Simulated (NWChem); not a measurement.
# AsH3 (SMILES [H][As]([H])[H]): revPBE-D3(0)/cc-pVDZ-DK (DKH2)

What is the energy change on altering one bond length of AsH3 at revPBE-D3(0)/cc-pVDZ-DK (DKH2)? 

The calculation is run with NWChem 7.3.0.

5 further runs of the same task are left out: 3 that didn't finish, 2 set aside as unsound or not needed.

**Experimental background.**

The values below, all compiled in reference works, refer to gaseous AsH₃ unless AsD₃ is named. The equilibrium As–H distance from microwave and infrared spectroscopy is 1.511 Å, with an equilibrium H–As–H angle of 92.1° [7]; this geometry is the direct counterpart of an optimised structure. Other compiled distances are 152 pm [6] and 1.5192 ± 0.002 Å, the latter being the lower end of a reported range [5]. Other values for the angle are 91.8° [8] and 91.6° [9]. A rotational constant of 3.723 cm⁻¹ is also listed [15], but it is an old value and lies below the usual B₀, near 3.75 cm⁻¹. The dipole moment is given as 0.22 D [13], which agrees with the usual value, and as 0.20 D [14], which is slightly low. The ⁷⁵As quadrupole coupling constant e²Qq is −160.1 ± 0.4 MHz in AsH₃ and −165.9 ± 0.4 MHz in AsD₃ [13]. Both are old values, and later work on AsH₃ gives a magnitude larger by roughly 2 to 3 MHz, well outside the quoted uncertainty.

The fundamentals of AsH₃ are listed as ν₁ = 2116, ν₂ = 905, ν₃ = 2123 and ν₄ = 1003 cm⁻¹ [13]. A second set, from infrared and Raman spectra of the gas, has ν₁ = 2122, ν₂ = 906 and ν₄ = 1005 cm⁻¹ [12]. For ν₁ the lower value is the closer to modern work, while both values of ν₄ are a few cm⁻¹ too high. For AsD₃ the fundamentals are ν₁ = 1523, ν₂ = 660, ν₃ = 1529 and ν₄ = 714 cm⁻¹ [13]. Anharmonicity matters most for the stretches: harmonic frequencies should lie above the observed ones by roughly 90 cm⁻¹ in AsH₃ and by about half as much in AsD₃. Ultraviolet photoelectron spectroscopy gives two sets of energies for ionisation from the 2a₁ orbital, which leaves the ion in its ²A₁ state. The adiabatic values are 9.89 ± 0.01 and 10.06 ± 0.03 eV, and the vertical ones 10.51 ± 0.01 and 10.58 ± 0.02 eV [11]. The adiabatic pair thus differs by 0.17 eV, far more than the stated uncertainties. For the ²E ion state the adiabatic and vertical energies are 11.9 ± 0.1 and 12.9 ± 0.1 eV [11]. The ultraviolet absorption of the neutral molecule has a maximum at 183 nm [10]. The enthalpy of formation from the elements at 298 K is 15.88 kcal/mol [1], also given as 15.9 kcal/mol [2]; at 0 K it is 17.70 kcal/mol [3]. The standard molar entropy at 298.15 K is 222.78 J/(mol K) [4]. The dissociation energy of the H₂As–H bond is listed as 319.2 kJ/mol [10], which is best read as a bond enthalpy near room temperature. A static well depth would be higher by roughly 20 kJ/mol, mainly because zero-point energy is lost when the bond breaks.

Sources

[1] a printed reference work, on standard thermochemical properties of inorganic compounds
[2] a printed reference work, on standard thermodynamic properties of elements and inorganic compounds
[3] a printed reference work, on standard thermochemical data for arsenic and barium compounds
[4] a printed reference work, on thermodynamic functions of common elements and compounds
[5] a printed reference work, on bonding and structure of organoarsenic and organoantimony compounds
[6] a printed reference work, on bonding and hybridisation in main-group hydrides
[7] a printed reference work, on gas-phase structures of small inorganic molecules
[8] a printed reference work, on bond lengths and angles of gas-phase molecules
[9] a printed reference work, on XH stretching frequencies of simple hydrides
[10] a printed reference work, on structure and properties of AH3 type molecules
[11] a printed reference work, on ultraviolet photoelectron ionization energies of small molecules
[12] a printed reference work, on spectroscopy and analysis of organoarsenic and related compounds
[13] a printed reference work, on properties of arsenic, antimony and bismuth trihydrides
[14] a printed reference work, on dipole moments and liquid properties of inorganic substances
[15] a printed reference work, on rotational constants and geometries of four-atomic molecules

The runs below aren't set against these values.

## Step 1: Starting point

AsH3: 4 atoms, total charge 0, spin state singlet. As SMILES, `[H][As]([H])[H]`. Geometry: a GFN2-xTB relaxation, a rough one for these elements and not checked as a minimum.

Bond lengths: As1–H2 1.496 Å, As1–H3 1.496 Å, As1–H4 1.496 Å. Angles: H2–As1–H3 89.4°, H2–As1–H4 89.3°, H3–As1–H4 89.1°.

## Step 2: Energy and gradient at revPBE-D3(0)/cc-pVDZ-DK (DKH2)

run.nw reads:

```
start run
title "AsH3"
memory total 2200 mb
charge 0

geometry units angstrom
   zmatrix
     As
     H 1 r2
     H 1 r3 2 a3
     H 1 r4 3 a4 2 d4
   variables
     r2 1.496052
     r3 1.495934
     a3 89.38411
     r4 1.495708
     a4 89.09262
     d4 -89.32554
   end
end

basis spherical bse
   * library cc-pVDZ-DK
end

relativistic
   douglas-kroll dkh
end

dft
   xc revpbe cpbe96
   disp vdw 3
   grid xfine
   maxiter 100
   mulliken
   print medium
end

task dft gradient
```

Command:

```bash
nwchem run.nw > run.out
```

The program printed:

```text
[...]
          Wavefunction type:  closed shell.
          No. of atoms     :     4
          No. of electrons :    36
[...]
          Charge           :     0
          Spin multiplicity:     1
[...]
          AO basis - number of functions:    42
[...]
              XC Information
              --------------
                        RevPBE Exchange Functional  1.000
            Perdew 1991 LDA Correlation Functional  1.000 local
           PerdewBurkeErnz. Correlation Functional  1.000 non-local
[...]
 d= 0,ls=0.0,diis     1  -2262.2346201944 -2.30D+03  9.16D-03  1.84D-01     7.9
[...]
 d= 0,ls=0.0,diis     6  -2262.2533493174 -8.91D-07  4.93D-06  4.09D-08    27.0
         Total DFT energy =    -2262.253349317385
      One electron energy =    -3218.583437019041
           Coulomb energy =     1005.890981567517
    Exchange-Corr. energy =      -85.336941690731
 Nuclear repulsion energy =       35.776759189120
    Dispersion correction =       -0.000711364250
[...]
      Total Density - Mulliken Population Analysis
     ---------------------------------------------
    Atom       Charge   Shell Charges
 -----------   ------   -------------------------------------------------------
    1 As  33    32.96   2.00  2.00  2.02  1.13  0.64  6.00  6.01  1.76  1.34  9.88  0.19
    2 H    1     1.01   0.71  0.28  0.02
    3 H    1     1.01   0.71  0.28  0.02
    4 H    1     1.01   0.71  0.28  0.02
[...]
  wavefunction    = closed shell
[...]
                         DFT ENERGY GRADIENTS
    atom               coordinates                        gradient
                 x          y          z           x          y          z
   1 As      0.120398   0.047671  -0.046953   -0.021460  -0.008382   0.008355
   2 H      -1.981669   1.623037   0.998128    0.011807  -0.012315  -0.006248
   3 H      -0.218802  -1.769323   2.091942   -0.000763   0.011532  -0.014142
   4 H      -1.772663  -1.426861  -1.540625    0.010416   0.009165   0.012035
[...]
```

Wall time 40 s (1 thread of Intel Xeon Platinum 8275CL at 3.00GHz (Skylake/Cascade Lake), shared host); peak memory 0.13 GiB.

## Step 3: The distorted shape at the same level

ash3.nw reads:

```
start ash3
memory stack 880 mb heap 220 mb global 1100 mb

geometry noautoz
   As    0.058130    0.109787    0.743135
   H     1.279020    0.074547   -0.120785
   H    -0.520280    1.165327   -0.145175
   H    -0.629370   -1.036930   -0.215680
end

basis "ao basis" spherical bse
   As library cc-pVDZ-DK
   H library cc-pVDZ-DK
end

relativistic
   douglas-kroll dkh
end

dft
   xc revpbe cpbe96
   disp vdw 3
   grid xfine
   maxiter 100
   mulliken
   noprint "final vectors analysis"
end

task dft gradient
```

Command:

```bash
nwchem ash3.nw > ash3.out
```

The program printed:

```text
[...]
          Wavefunction type:  closed shell.
          No. of atoms     :     4
          No. of electrons :    36
[...]
          Charge           :     0
          Spin multiplicity:     1
[...]
          AO basis - number of functions:    42
[...]
              XC Information
              --------------
                        RevPBE Exchange Functional  1.000
            Perdew 1991 LDA Correlation Functional  1.000 local
           PerdewBurkeErnz. Correlation Functional  1.000 non-local
[...]
 d= 0,ls=0.0,diis     1  -2262.2329351483 -2.30D+03  9.25D-03  1.79D-01     7.9
[...]
 d= 0,ls=0.0,diis     7  -2262.2516944481 -1.06D-07  6.03D-06  1.63D-08    30.7
         Total DFT energy =    -2262.251694448091
      One electron energy =    -3216.318136550977
           Coulomb energy =     1004.681305511881
    Exchange-Corr. energy =      -85.304858917991
 Nuclear repulsion energy =       34.690824522517
    Dispersion correction =       -0.000829013520
[...]
      Total Density - Mulliken Population Analysis
     ---------------------------------------------
    Atom       Charge   Shell Charges
 -----------   ------   -------------------------------------------------------
    1 As  33    32.97   2.00  2.00  2.02  1.14  0.66  6.00  6.01  1.72  1.36  9.89  0.19
    2 H    1     1.01   0.71  0.28  0.02
    3 H    1     1.01   0.71  0.28  0.02
    4 H    1     1.02   0.67  0.34  0.01
[...]
  wavefunction    = closed shell
[...]
                         DFT ENERGY GRADIENTS
    atom               coordinates                        gradient
                 x          y          z           x          y          z
   1 As     -0.003858  -0.088011  -0.111985    0.000233  -0.027350   0.021388
   2 H       2.031977  -0.090388   1.849654   -0.014311   0.001349  -0.011295
   3 H      -1.942838  -0.026040   1.944202    0.013836   0.001108  -0.012014
   4 H       0.038181   3.020801  -0.098348    0.000242   0.024893   0.001921
[...]
```

It took 44 s on 1 thread of Intel Xeon Platinum 8275CL at 3.00GHz (Skylake/Cascade Lake), shared host; peak memory 0.13 GiB.

## Step 4: Results

At revPBE-D3(0)/cc-pVDZ-DK (DKH2):

| quantity | value |
| --- | --- |
| first shape: total energy | -2262.25335 Eh |
| first shape: dipole moment | 0.32 D |
| first shape: HOMO energy | -6.76 eV |
| first shape: LUMO energy | 0.16 eV |
| first shape: HOMO–LUMO gap | 6.91 eV |
| first shape: dispersion energy | -1.87 kJ/mol |
| first shape: largest force on an atom | 1.260 eV/Å |
| distorted shape: total energy | -2262.25169 Eh |
| distorted shape: dipole moment | 0.28 D |
| distorted shape: dispersion energy | -2.18 kJ/mol |
| distorted shape: largest force on an atom | 1.785 eV/Å |
| energy change with the As1–H4 bond stretched from 1.496 to 1.645 Å | 0.045 eV |

In words: With the As1–H4 bond stretched from 1.496 to 1.645 Å the energy rises by 0.05 eV (1.0 kcal/mol). The first shape isn't relaxed at this level, so the change isn't measured from a minimum. The largest force (first shape) is 1.26 eV/Å: the shape isn't a stationary point for this species at this level.
